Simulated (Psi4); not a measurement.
**HF/STO-3G run of SiH2 (SMILES [SiH2])**

What is the vertical ionisation energy of SiH2 at HF/STO-3G? 

The calculation is run with Psi4 1.11.

**Experimental background.**

Silylene is a bent molecule with a singlet ground state, in which silicon keeps a lone pair of largely s character and binds the two hydrogens mainly through its p orbitals, so that the H–Si–H angle lies close to a right angle. Reference works give this angle as 92.5° [1] and, for the effective r₀ structure, 92.1° [4]; the Si–H bond length is given as 0.1516 nm [1].

The compiled rotational constants of the ground vibrational level are A₀ = 8.096 cm⁻¹, B₀ = 7.021 cm⁻¹ and C₀ = 3.700 cm⁻¹ [4]. Zero-point motion lowers them slightly, by roughly 2% or less, from the constants of the static equilibrium geometry.

The lone pair also governs the lowest singlet excitation, Ã ¹B₁ ← X̃¹A₁, which promotes one of its electrons into the empty out-of-plane p orbital. Laser-induced fluorescence in silane or disilane plasmas uses excitation at 580 nm [5]. This wavelength pumps a single vibronic band, and is neither an absorption maximum nor a vertical excitation energy.

For the energy of forming the molecule from the elements, a reference work gives an enthalpy of 273 ± 2 kJ/mol for the singlet at 298 K [3]. Older compiled values are lower: kinetic work is quoted at 243, 248, 254 ± 5 and 256 ± 5 kJ/mol [1], and another compilation gives 245.2 ± 15 kJ/mol at 298 K [2]. Later work supports a value near 273 kJ/mol, which is therefore the one to set beside a calculation. The comparison requires the singlet state, since the triplet lies well above it. As compiled figures, these values suit a general check of structure and energetics better than a fine test of method.

Sources

[1] a printed reference work, on structures and heats of formation of silylenes
[2] a printed reference work, on heats of formation of free radicals
[3] a printed reference work, on enthalpies of formation of free radicals
[4] a printed reference work, on rotational constants and geometry of small molecules
[5] a printed reference work, on laser-induced fluorescence detection of plasma species

This is context; the session makes no direct comparison.

## Step 1: The structure to begin with

The species is SiH2 (3 atoms), meant as a singlet with charge 0. SMILES: `[SiH2]`. The coordinates come from a PBE0-D4/def2-TZVP relaxation.

Bond lengths: Si1–H2 1.525 Å, Si1–H3 1.525 Å. Angles: H2–Si1–H3 91.2°.

## Step 2: A single-point energy at HF/STO-3G

Contents of h2si.json:

```json
{
 "schema_name": "qcschema_input",
 "schema_version": 1,
 "molecule": {
  "schema_name": "qcschema_molecule",
  "schema_version": 2,
  "symbols": ["Si", "H", "H"],
  "geometry": [-0.92823347, 0.88552566, -0.4036455, 1.58793686, 1.09339554, 0.9873819, -0.65970339, -1.9789212, -0.5837364],
  "molecular_charge": 0,
  "molecular_multiplicity": 1,
  "fix_symmetry": "c1",
  "fix_com": true,
  "fix_orientation": true
 },
 "driver": "energy",
 "model": {
  "method": "hf",
  "basis": "STO-3G"
 },
 "keywords": {
  "puream": true,
  "e_convergence": 1e-09,
  "d_convergence": 1e-08,
  "scf_type": "pk"
 }
}
```

The run is started by

```console
$ psi4 --qcschema h2si.json -n 1 --memory 2200MB
```

stdout:

```text
[...]
  Running in c1 symmetry.
[...]
  Nuclear repulsion =    9.956246047361171
[...]
  Multiplicity = 1
[...]
  Nalpha       = 8
  Nbeta        = 8
[...]
    Number of basis functions: 11
[...]
   @RHF iter   1:  -286.66189266320924   -1.11836e+00   2.98276e-03 DIIS/ADIIS
[...]
   @RHF iter   7:  -286.66289925355136   -5.68434e-14   1.73255e-09 DIIS
[...]
    Orbital Energies [Eh]
    ---------------------
    Doubly Occupied:
       1A    -67.895264     2A     -5.896072     3A     -3.914108
       4A     -3.912850     5A     -3.911734     6A     -0.603192
       7A     -0.360610     8A     -0.233231
[...]
  @RHF Final Energy:  -286.66289925355136
   => Energetics <=
    Nuclear Repulsion Energy =              9.9562460473611711
    One-Electron Energy =                -419.7841708852467946
    Two-Electron Energy =                 123.1650255843342450
    Total Energy =                       -286.6628992535513589
[...]
 Multipole Moments:
 ------------------------------------------------------------------------------------
     Multipole            Electronic (a.u.)      Nuclear  (a.u.)        Total (a.u.)
 ------------------------------------------------------------------------------------
 L = 1.  Multiply by 2.5417464519 to convert [e a0] to [Debye]
 Dipole X            :         12.0120317          -12.0670351           -0.0550034
 Dipole Y            :        -11.4593392           11.5118336            0.0524944
 Dipole Z            :          5.2234756           -5.2473915           -0.0239159
 Magnitude           :                                                    0.0797057
[...]
```

The result, in JSON:

```text
{
 "driver": "energy",
 "model": {
  "method": "hf",
  "basis": "STO-3G"
 },
 "success": true,
 "return_result": -286.66289925355136,
 "properties": {
  "calcinfo_nbasis": 11,
  "calcinfo_nmo": 11,
  "calcinfo_nalpha": 8,
  "calcinfo_nbeta": 8,
  "calcinfo_natom": 3,
  "nuclear_repulsion_energy": 9.956246047361171,
  "return_energy": -286.66289925355136,
  "scf_one_electron_energy": -419.7841708852468,
  "scf_two_electron_energy": 123.16502558433424,
  "scf_dipole_moment": [-0.05500336398552719, 0.05249439216620111, -0.0239159288795463],
  "scf_total_energy": -286.66289925355136,
  "scf_iterations": 7
 }
}
```

Wall time 2.5 s (1 thread of AMD EPYC 7R43 (Zen 3), shared host); peak memory 0.17 GiB.

## Step 3: The doublet cation: energy and forces at UHF/STO-3G

Contents of job.in:

```
memory 2.2 GB

molecule molecule1 {
  1 2
  Si
  H 1 1.525397
  H 1 1.525426 2 91.17418
  units angstrom
  symmetry c1
  no_reorient
  no_com
}

set globals {
  basis STO-3G
  reference uhf
  puream true
  e_convergence 1e-09
  d_convergence 1e-08
  scf_type pk
  maxiter 100
}

e_tot, wfn = gradient('scf', return_wfn=True)
oeprop(wfn, 'LOWDIN_CHARGES', 'DIPOLE', 'QUADRUPOLE')
```

The run is started by

```console
$ psi4 -n 1 job.in job.out
```

job.out:

```text
[...]
  Running in c1 symmetry.
[...]
  Nuclear repulsion =    9.956245088352896
[...]
  Multiplicity = 2
[...]
  Nalpha       = 8
  Nbeta        = 7
[...]
    Number of basis functions: 11
[...]
   @UHF iter   1:  -286.41801490728722   -8.74487e-01   1.48065e-02 ADIIS/DIIS
[...]
   @UHF iter  10:  -286.44484379370476    5.68434e-14   7.38041e-09 DIIS
[...]
   @S^2 Observed:                7.544323184E-01
[...]
    Orbital Energies [Eh]
    ---------------------
    Alpha Occupied:
       1A    -68.380352     2A     -6.359155     3A     -4.387863
       4A     -4.375885     5A     -4.374287     6A     -0.962582
       7A     -0.707273     8A     -0.661560
    Alpha Virtual:
       9A     -0.152299    10A      0.117626    11A      0.246364
    Beta Occupied:
       1A    -68.372797     2A     -6.344805     3A     -4.370768
       4A     -4.370659     5A     -4.357227     6A     -0.898732
[...]
  @UHF Final Energy:  -286.44484379370476
   => Energetics <=
    Nuclear Repulsion Energy =              9.9562450883528957
    One-Electron Energy =                -413.2169513865557064
    Two-Electron Energy =                 116.8158625044980568
    Total Energy =                       -286.4448437937047629
  UHF NO Occupations:
  HONO-2 :    6  A 1.9993339
  HONO-1 :    7  A 1.9984493
[...]
  -Total Gradient:
     Atom            X                  Y                   Z
    ------   -----------------  -----------------  -----------------
       1        0.063529362472     0.062228928794    -0.000000000000
       2       -0.030003759242    -0.032906594094     0.000000000000
       3       -0.033525603231    -0.029322334699    -0.000000000000
[...]
 Multipole Moments:
 ------------------------------------------------------------------------------------
     Multipole            Electronic (a.u.)      Nuclear  (a.u.)        Total (a.u.)
 ------------------------------------------------------------------------------------
 L = 1.  Multiply by 2.5417464519 to convert [e a0] to [Debye]
 Dipole X            :          1.4972171           -1.3325372            0.1646800
 Dipole Y            :          1.4668237           -1.3054798            0.1613440
 Dipole Z            :         -0.0000000            0.0000000           -0.0000000
 Magnitude           :                                                    0.2305458
 L = 2.  Multiply by 1.3450342976 to convert [e a0^2] to [Debye ang]
 Quadrupole XX       :        -15.3784910            7.8979555           -7.4805355
 Quadrupole XY       :          0.9108319           -0.5701092            0.3407227
[...]
```

Run time: 2.4 s. Hardware: 1 thread of AMD EPYC 7R43 (Zen 3), shared host; peak memory 0.17 GiB.

## Step 4: Summary of results

At HF/STO-3G:

| quantity | value |
| --- | --- |
| singlet SiH2: total energy | -286.66290 Eh |
| singlet SiH2: dipole moment | 0.20 D |
| singlet SiH2: HOMO energy | -6.35 eV |
| singlet SiH2: LUMO energy | 5.98 eV |
| singlet SiH2: HOMO–LUMO gap | 12.33 eV |
| doublet cation: total energy | -286.44484 Eh |
| doublet cation: HOMO energy (highest over α and β) | -17.99 eV |
| doublet cation: LUMO energy (lowest over α and β) | -5.52 eV |
| doublet cation: ⟨S²⟩ | 0.754 |
| doublet cation: largest force on an atom | 4.573 eV/Å |
| vertical ionisation energy (to the doublet cation) | 5.934 eV |

**Reading.** The vertical ionisation energy comes to 5.93 eV (573 kJ/mol). The negative HOMO energy of the first species, 6.35 eV, lies 0.41 eV above that difference. In a minimal basis such a difference can be off by several eV, whatever the method.
